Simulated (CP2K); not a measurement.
# UHF/3-21G run of PH (SMILES [PH])

What is the energy change on altering one bond length of PH at UHF/3-21G? 

The results are computed with CP2K 2026.2.

8 further runs of the same task are left out: 4 that didn't finish, 4 set aside as unsound or not needed.

**What is known from experiment.**

The values here are for the free PH radical in the gas phase and its deuterated form PD, all taken from reference works. For the X ³Σ⁻ ground state, an equilibrium P–H bond length of 1.422 Å is tabulated [2]. Rotational analysis of the emission bands of ³¹P²H gives r₀ = 1.429 Å in the same state and 1.461 Å in the excited A ³Π state [3], so the bond lengthens by 0.032 Å on excitation. The r₀ values are effective lengths for the lowest vibrational level and include zero-point motion, which makes them longer than the equilibrium length by roughly 0.01 Å.

The rotational constants B₀, from the electronic emission spectrum, are 8.412 cm⁻¹ (X ³Σ⁻) and 8.025 cm⁻¹ (A ³Π) for ³¹P¹H, and 4.363 and 4.175 cm⁻¹ for the same two states of ³¹P²H [3]. Deuteration nearly halves B₀ because it almost doubles the reduced mass, while the drop from X to A in both isotopologues reflects the longer bond of the excited state. These constants also refer to the lowest vibrational level, and so lie slightly below the equilibrium constants.

The harmonic frequency ωₑ of the ground state is tabulated as 2380 cm⁻¹ [2], but this is an old value, and later measurements give about 2365 cm⁻¹. The electron affinity of the neutral radical is 1.03 eV [1].

Sources

[1] a printed reference work, on molecular dipole moments, polarizabilities and electron affinities
[2] a printed reference work, on ab initio calculations of small molecule properties
[3] a printed reference work, on spectroscopic constants of diatomic molecules

The runs below aren't set against these values.

## Step 1: The system as given

PH has 2 atoms, charge 0, and is taken as a triplet. SMILES: `[PH]`. Geometry: relaxed at PBE0-D4/def2-TZVP.

Bond lengths: P1–H2 1.428 Å.

## Step 2: The energy at UHF/3-21G

Input file mol.inp:

```
&GLOBAL
  PROJECT mol
  RUN_TYPE ENERGY
  PRINT_LEVEL MEDIUM
&END

&FORCE_EVAL
  METHOD QS
  &DFT
    BASIS_SET_FILE_NAME ./3_21g.basis
    POTENTIAL_FILE_NAME POTENTIAL
    MULTIPLICITY 3
    UNRESTRICTED_KOHN_SHAM T
    ! Quickstep
    &QS
      METHOD GAPW
      EPS_DEFAULT 1.0E-10
    &END
    &MGRID
      CUTOFF 280
      REL_CUTOFF 50
      NGRIDS 4
    &END
    &POISSON
      PERIODIC NONE
      POISSON_SOLVER MULTIPOLE
    &END
    ! self-consistent field
    &SCF
      SCF_GUESS ATOMIC
      EPS_SCF 1.0E-07
      MAX_SCF 80
      ADDED_MOS 5
      &DIAGONALIZATION
        ALGORITHM STANDARD
      &END
      &MIXING
        METHOD DIRECT_P_MIXING
        ALPHA 0.4
      &END
    &END
    ! exchange and correlation
    &XC
      &XC_FUNCTIONAL NONE
      &END
      ! exact exchange
      &HF
        FRACTION 1
        &SCREENING
          EPS_SCHWARZ 1.0E-10
        &END
        &MEMORY
          MAX_MEMORY 1050
        &END
      &END
    &END
    &PRINT
      &MOMENTS
        PERIODIC F
        REFERENCE COM
        MAX_MOMENT 1
      &END
      &MO ON
        ENERGIES T
        OCCUPATION_NUMBERS T
        NDIGITS 6
        &EACH
          QS_SCF 0
        &END
        ADD_LAST NUMERIC
      &END
      &LOWDIN ON
      &END
      &HIRSHFELD OFF
      &END
    &END
  &END
  &SUBSYS
    &CELL
      ABC 7 7 8.4
      PERIODIC NONE
    &END
    &COORD
      P      0.000000     0.000000    -0.014610
      H      0.000000     0.000000     1.413680
    &END
    &TOPOLOGY
      &CENTER_COORDINATES
      &END
    &END
    &KIND P
      BASIS_SET 3-21G
      POTENTIAL ALL
      LEBEDEV_GRID 194
      RADIAL_GRID 100
    &END
    &KIND H
      BASIS_SET 3-21G
      POTENTIAL ALL
      LEBEDEV_GRID 194
      RADIAL_GRID 100
    &END
  &END
&END
```

The run is started by

```
$ OMP_NUM_THREADS=1 cp2k.psmp mol.inp > mol.out
```

The program printed:

```text
CP2K| version string:                                       CP2K version 2026.2
[...]
 GLOBAL| Method name                                                        CP2K
[...]
 GLOBAL| Run type                                                         ENERGY
[...]
 DFT| Spin unrestricted (spin-polarized) Kohn-Sham calculation               UKS
 DFT| Multiplicity                                                             3
[...]
 DFT| Charge                                                                   0
[...]
 QS| Method:                                                                GAPW
[...]
 QS| Density cutoff [a.u.]:                                                140.0
[...]
 QS| Relative density cutoff [a.u.]:                                        25.0
[...]
                             - Atoms:                                          2
[...]
                             - Spherical basis functions:                     15
[...]
 Number of electrons:                                                          9
[...]
     1 P_Mix/Diag. 0.40E+00    0.2     0.20090696      -339.6564868066 -3.40E+02
[...]
    15 DIIS/Diag.  0.49E-07    0.1     0.00000008      -339.5530452266 -5.68E-14
  *** SCF run converged in    15 steps ***
[...]
  Overlap energy of the core charge distribution:               0.00000007001735
  Self energy of the core charge distribution:               -149.01821384054983
  Core Hamiltonian energy:                                   -191.57490009998563
  Hartree energy:                                              40.73425994903025
  Exchange-correlation energy:                                  0.00000000000000
  Hartree-Fock Exchange energy:                               -22.94240391725026
[...]
  Ideal and single determinant S**2 :                    2.000000       2.010804
[...]
                     Mulliken Population Analysis
 #  Atom  Element  Kind  Atomic population (alpha,beta) Net charge  Spin moment
       1     P        1         8.518583     6.374976     0.106441     2.143607
       2     H        2         0.481417     0.625024    -0.106441    -0.143607
 # Total charge and spin        9.000000     7.000000     0.000000     2.000000
[...]
  Dipole moment [Debye]
    X= -0.1039257E-10 Y= -0.1039017E-10 Z=  0.8658539E+00  Total=      0.8658539
 ENERGY| Total FORCE_EVAL ( QS ) energy [hartree]           -339.553045226571896
[...]
```

Wall time 2.3 s (1 thread of Arm Neoverse V2, shared host); peak memory 0.31 GiB.

## Step 3: The distorted shape

Input file qs.inp:

```
&FORCE_EVAL
   METHOD Quickstep
   &DFT
      BASIS_SET_FILE_NAME ./3_21g.basis
      POTENTIAL_FILE_NAME POTENTIAL
      MULTIPLICITY 3
      UKS T
      &QS
         METHOD GAPW
         EPS_DEFAULT 1.0E-10
      &END QS
      &MGRID
         CUTOFF 280
         REL_CUTOFF 50
         NGRIDS 4
      &END MGRID
      &POISSON
         PERIODIC NONE
         POISSON_SOLVER MULTIPOLE
      &END POISSON
      &SCF
         SCF_GUESS ATOMIC
         EPS_SCF 1.0E-06
         MAX_SCF 30
         &OT
            MINIMIZER DIIS
            PRECONDITIONER FULL_ALL
         &END OT
         &OUTER_SCF
            EPS_SCF 1.0E-06
            MAX_SCF 10
         &END OUTER_SCF
      &END SCF
      &XC
         &XC_FUNCTIONAL NONE
         &END XC_FUNCTIONAL
         &HF
            FRACTION 1
            &SCREENING
               EPS_SCHWARZ 1.0E-10
            &END SCREENING
            &MEMORY
               MAX_MEMORY 1050
            &END MEMORY
         &END HF
      &END XC
      &PRINT
         &MOMENTS
            PERIODIC F
            REFERENCE COM
            MAX_MOMENT 1
         &END MOMENTS
         &MO_CUBES
            NLUMO 5
            NHOMO -1
            WRITE_CUBE F
         &END MO_CUBES
         &LOWDIN ON
         &END LOWDIN
         &HIRSHFELD OFF
         &END HIRSHFELD
         &MO_MOLDEN ON
            NDIGITS 8
            NLUMO 5
         &END MO_MOLDEN
      &END PRINT
   &END DFT
   &SUBSYS
      &CELL
         ABC 7 7 8.6
         PERIODIC NONE
      &END CELL
      &COORD
         P      0.000000     0.000000    -0.228820
         H      0.000000     0.000000     1.413680
      &END COORD
      &TOPOLOGY
         &CENTER_COORDINATES
         &END CENTER_COORDINATES
      &END TOPOLOGY
      &KIND P
         BASIS_SET 3-21G
         POTENTIAL ALL
         LEBEDEV_GRID 194
         RADIAL_GRID 100
      &END KIND
      &KIND H
         BASIS_SET 3-21G
         POTENTIAL ALL
         LEBEDEV_GRID 194
         RADIAL_GRID 100
      &END KIND
   &END SUBSYS
&END FORCE_EVAL

&GLOBAL
   PROJECT qs
   RUN_TYPE ENERGY
   PRINT_LEVEL MEDIUM
&END GLOBAL
```

The run is started by

```
$ OMP_NUM_THREADS=1 cp2k.psmp -i qs.inp -o qs.out
```

The program printed:

```text
CP2K| version string:                                       CP2K version 2026.2
[...]
 GLOBAL| Method name                                                        CP2K
[...]
 GLOBAL| Run type                                                         ENERGY
[...]
 DFT| Spin unrestricted (spin-polarized) Kohn-Sham calculation               UKS
 DFT| Multiplicity                                                             3
[...]
 DFT| Charge                                                                   0
[...]
 QS| Method:                                                                GAPW
[...]
 QS| Density cutoff [a.u.]:                                                140.0
[...]
 QS| Relative density cutoff [a.u.]:                                        25.0
[...]
                             - Atoms:                                          2
[...]
                             - Spherical basis functions:                     15
[...]
 Number of electrons:                                                          9
[...]
     1 OT DIIS     0.15E+00    0.2     1.61920162      -296.1644377356 -2.96E+02
[...]
     6 OT DIIS     0.15E+00    0.1     0.00000073      -339.5431167666 -9.85E-10
  *** SCF run converged in     6 steps ***
[...]
  Overlap energy of the core charge distribution:               0.00000000028753
  Self energy of the core charge distribution:               -149.01821384054983
  Core Hamiltonian energy:                                   -191.68123833325041
  Hartree energy:                                              40.83530652367489
  Exchange-correlation energy:                                  0.00000000000000
  Hartree-Fock Exchange energy:                               -22.89111085984283
[...]
                     Mulliken Population Analysis
 #  Atom  Element  Kind  Atomic population (alpha,beta) Net charge  Spin moment
       1     P        1         8.587026     6.341012     0.071962     2.246015
       2     H        2         0.412974     0.658988    -0.071962    -0.246015
 # Total charge and spin        9.000000     7.000000    -0.000000     2.000000
[...]
  Dipole moment [Debye]
    X= -0.2240724E-04 Y= -0.1213943E-04 Z=  0.4747588E+00  Total=      0.4747588
[...]
 HOMO - LUMO gap [eV] :   12.596263
 ENERGY| Total FORCE_EVAL ( QS ) energy [hartree]           -339.543116766601884
[...]
```

Wall time 9.6 s (1 thread of Arm Neoverse V2, shared host); peak memory 0.31 GiB.

## Step 4: Results

At UHF/3-21G:

| quantity | value |
| --- | --- |
| first shape: total energy | -339.55305 Eh |
| first shape: dipole moment | 0.87 D |
| first shape: HOMO energy (highest over α and β) | -10.46 eV |
| first shape: LUMO energy (lowest over α and β) | 1.42 eV |
| first shape: ⟨S²⟩ | 2.011 |
| distorted shape: total energy | -339.54312 Eh |
| distorted shape: dipole moment | 0.47 D |
| distorted shape: HOMO energy (highest over α and β) | -10.56 eV |
| distorted shape: LUMO energy (lowest over α and β) | 1.37 eV |
| distorted shape: ⟨S²⟩ | 2.034 |
| energy change with the P1–H2 bond stretched from 1.428 to 1.643 Å | 0.270 eV |

In words: With the P1–H2 bond stretched from 1.428 to 1.643 Å the energy rises by 0.27 eV (26.1 kJ/mol). The first shape isn't relaxed at this level, so the change isn't measured from a minimum.
